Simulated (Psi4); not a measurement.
# F2 (fluorine) at B3LYP/6-31G(d) (Cartesian functions)

What is the vertical singlet–triplet gap of F2 (fluorine) at B3LYP/6-31G* (Cartesian functions)? 

The calculation is run with Psi4 1.11.

3 further runs of the same task are left out: 3 set aside as unsound or not needed.

**Experimental background.**

The values below, for gaseous F₂ in its electronic ground state, are compiled in reference works and serve as a guide rather than as fine tests. The bond dissociation energy is given as 37.8 kcal/mol at 298 K [1], 156 kJ/mol [3] and 1.66 eV [2]. The last exceeds the usual zero-kelvin value of 1.60 eV by about the zero-point energy. A static calculation without spin–orbit coupling gives a well deeper than the zero-kelvin dissociation energy by about 0.09 eV: some 0.06 eV is zero-point energy, and 0.03 eV comes from the spin–orbit lowering of the two separated atoms. The dissociation enthalpy at 298 K lies about 0.04 eV above the zero-kelvin value.

The equilibrium bond length is 1.4119 Å from Raman spectroscopy [4], also listed as 1.41 Å [2]. An old value of 1.435 Å [5] is too long. The rotational constant, 0.89 cm⁻¹ [9], agrees with the shorter distance; the longer one would give about 0.86 cm⁻¹.

For the stretching vibration, the harmonic constant is 916.6 cm⁻¹ [2], and this is the number to set beside a harmonic calculation. An older value of 892 cm⁻¹ [8] lies near the observed fundamental, which anharmonicity places some 20 cm⁻¹ below the harmonic constant.

The first ionisation energy is 15.686 eV [2] or, rounded, 15.7 eV [6]; an old value of 15.83 eV [7] is high against the usual 15.7 eV. The electron affinity is 2.96 eV [10], an older value slightly below the usual 3.0–3.1 eV. It is to be compared with a calculation in which the anion is relaxed to its own, much longer bond length. The polarizability volume is 1.3 Å³ [11], a rounded older value.

Sources

[1] a printed reference work, on bond dissociation energies of gaseous molecules
[2] a printed reference work, on atomic polarizabilities and spectroscopic constants of diatomic molecules
[3] a printed reference work, on preparation and properties of halogen fluorides
[4] a printed reference work, on bond lengths and angles of gas-phase inorganic molecules
[5] a printed reference work, on semiempirical orbital calculations compared with observed diatomic molecules
[6] a printed reference work, on Hartree-Fock wave functions of diatomic molecules
[7] a printed reference work, on ionisation energies of atoms and small molecules
[8] a printed reference work, on real-space finite-difference calculations of diatomic molecules
[9] a printed reference work, on rotational energy levels and spectroscopy of linear molecules
[10] a printed reference work, on molecular dipole moments, polarizabilities and electron affinities
[11] a printed reference work, on intermolecular forces, dipole moments and molecular polarizabilities

This is context; the session makes no direct comparison.

## 1. Starting point

F2: 2 atoms, total charge 0, spin state singlet. SMILES: `FF`. Geometry: relaxed at PBE0-D4/def2-TZVP.

Bond lengths: F1–F2 1.376 Å.

## 2. The energy at B3LYP/6-31G(d) (Cartesian functions)

The input, job.dat:

```
memory 1600 MB

molecule m {
  F     -0.583900     0.212400    -0.295000
  F      0.583900    -0.212400     0.295000
  symmetry c1
  no_reorient
  no_com
}

set globals {
  reference rks
  puream false
  e_convergence 1e-09
  d_convergence 1e-08
  scf_type pk
  dft_radial_points 99
  dft_spherical_points 590
}

result, w = energy("b3lyp/6-31G*", return_wfn=True)
oeprop(w, "WIBERG_LOWDIN_INDICES", "DIPOLE", "QUADRUPOLE", title="B3LYP")
print_variables()
```

Launch:

```bash
psi4 -i job.dat -o job.out -n 1
```

job.out:

```text
[...]
  Running in c1 symmetry.
[...]
  Nuclear repulsion =   31.159450748216873
[...]
  Multiplicity = 1
[...]
  Nalpha       = 9
  Nbeta        = 9
[...]
    Number of basis functions: 30
[...]
   @RKS iter   1:  -199.48808406463934   -2.64346e-01   5.60684e-03 DIIS/ADIIS
[...]
   @RKS iter   7:  -199.49767737936401   -1.13687e-13   6.83104e-10 DIIS
[...]
    Orbital Energies [Eh]
    ---------------------
    Doubly Occupied:
       1A    -24.795522     2A    -24.795443     3A     -1.350754
       4A     -1.083558     5A     -0.592962     6A     -0.529086
       7A     -0.529086     8A     -0.387370     9A     -0.387370
[...]
  @RKS Final Energy:  -199.49767737936401
   => Energetics <=
    Nuclear Repulsion Energy =             31.1594507482168730
    One-Electron Energy =                -340.3568258333701806
    Two-Electron Energy =                 126.5091458330400940
    DFT Exchange-Correlation Energy =     -16.8094481272508141
    Empirical Dispersion Energy =           0.0000000000000000
    VV10 Nonlocal Energy =                  0.0000000000000000
    Total Energy =                       -199.4976773793640064
[...]
 Multipole Moments:
 ------------------------------------------------------------------------------------
     Multipole            Electronic (a.u.)      Nuclear  (a.u.)        Total (a.u.)
 ------------------------------------------------------------------------------------
 L = 1.  Multiply by 2.5417464519 to convert [e a0] to [Debye]
 Dipole X            :          0.0000000            0.0000000            0.0000000
 Dipole Y            :         -0.0000000            0.0000000           -0.0000000
 Dipole Z            :          0.0000000            0.0000000            0.0000000
 Magnitude           :                                                    0.0000000
 L = 2.  Multiply by 1.3450342976 to convert [e a0^2] to [Debye ang]
 Quadrupole XX       :        -28.3536530           21.9152884           -6.4383646
 Quadrupole XY       :          7.8210470           -7.9719254           -0.1508784
[...]
```

It took 6 s on 1 thread of Intel Xeon Platinum 8259CL at 2.50GHz (Skylake/Cascade Lake), shared host; peak memory 0.29 GiB.

## 3. The triplet: energy and gradient at UB3LYP/6-31G(d) (Cartesian functions)

The input, f2_ase.py:

```python
import numpy as np
from ase.calculators.psi4 import Psi4
from ase import Atoms

a = Atoms(['F', 'F'], positions=[
    [-0.583900, 0.212400, -0.295000],
    [0.583900, -0.212400, 0.295000],
])
calc = Psi4(atoms=a, method='b3lyp', basis='6-31G*', memory='1600MB', num_threads=1, charge=0, multiplicity=3, label='calc', reference='uks')
calc.psi4.set_options({'puream': False, 'e_convergence': 1e-09, 'd_convergence': 1e-08, 'scf_type': 'pk', 'dft_radial_points': 99, 'dft_spherical_points': 590, 'maxiter': 100})
a.calc = calc

forces = a.get_forces()
print(f'energy: {a.get_potential_energy():.6f} eV')
print('forces / eV A^-1')
print(np.round(forces, 5))
```

Launch:

```bash
python f2_ase.py
```

calc.dat:

```text
[...]
  Running in c1 symmetry.
[...]
  Nuclear repulsion =   31.159450748216873
[...]
  Multiplicity = 3
[...]
  Nalpha       = 10
  Nbeta        = 8
[...]
    Number of basis functions: 30
[...]
   @UKS iter   1:  -199.35882843630614   -1.35090e-01   5.14945e-03 ADIIS/DIIS
[...]
   @UKS iter   8:  -199.36822123443690   -3.12639e-13   1.18161e-09 DIIS
[...]
   @S^2 Observed:                2.004897254E+00
[...]
    Orbital Energies [Eh]
    ---------------------
    Alpha Occupied:
       1A    -24.774314     2A    -24.774302     3A     -1.365769
       4A     -1.118435     5A     -0.635986     6A     -0.573911
       7A     -0.527308     8A     -0.440625     9A     -0.390039
      10A     -0.246888
    Alpha Virtual:
      11A      0.830683    12A      0.944025    13A      1.038016
      14A      1.071134    15A      1.212714    16A      1.221757
      17A      1.243143    18A      1.532066    19A      1.556834
      20A      1.600318    21A      1.666625    22A      1.666655
      23A      1.921654    24A      1.922176    25A      2.115773
[...]
  @UKS Final Energy:  -199.36822123443690
   => Energetics <=
    Nuclear Repulsion Energy =             31.1594507482168730
    One-Electron Energy =                -340.5363430875532913
    Two-Electron Energy =                 126.8673743901816380
    DFT Exchange-Correlation Energy =     -16.8587032852821288
    Empirical Dispersion Energy =           0.0000000000000000
    VV10 Nonlocal Energy =                  0.0000000000000000
    Total Energy =                       -199.3682212344369020
[...]
 Multipole Moments:
 ------------------------------------------------------------------------------------
     Multipole            Electronic (a.u.)      Nuclear  (a.u.)        Total (a.u.)
 ------------------------------------------------------------------------------------
 L = 1.  Multiply by 2.5417464519 to convert [e a0] to [Debye]
 Dipole X            :         -0.0000000            0.0000000           -0.0000000
 Dipole Y            :          0.0000000            0.0000000            0.0000000
 Dipole Z            :         -0.0000000            0.0000000           -0.0000000
 Magnitude           :                                                    0.0000000
[...]
  -Total Gradient:
     Atom            X                  Y                   Z
    ------   -----------------  -----------------  -----------------
       1        0.261002059818    -0.094942348870     0.131864373431
       2       -0.261002059818     0.094942348870    -0.131864373431
[...]
```

Standard output:

```text
energy: -5425.085629 eV
forces / eV A^-1
[[-13.42127   4.88213  -6.78074]
 [ 13.42127  -4.88213   6.78074]]
```

It took 6.6 s on 1 thread of Intel Xeon Platinum 8259CL at 2.50GHz (Skylake/Cascade Lake), shared host; peak memory 0.31 GiB.

## 4. Results

Level: B3LYP/6-31G* (Cartesian functions).

| quantity | value |
| --- | --- |
| singlet: total energy | -199.49768 Eh |
| singlet: dipole moment | 0.00 D |
| singlet: HOMO energy | -10.54 eV |
| singlet: LUMO energy | -2.92 eV |
| singlet: HOMO–LUMO gap | 7.62 eV |
| triplet: total energy | -199.36822 Eh |
| triplet: dipole moment | 0.00 D |
| triplet: HOMO energy (highest over α and β) | -6.72 eV |
| triplet: LUMO energy (lowest over α and β) | -6.20 eV |
| triplet: ⟨S²⟩ | 2.005 |
| triplet: largest force on an atom | 15.810 eV/Å |
| vertical energy of the triplet above the singlet | 3.523 eV |

At this shape the triplet lies 3.52 eV (81 kcal/mol) above the singlet.
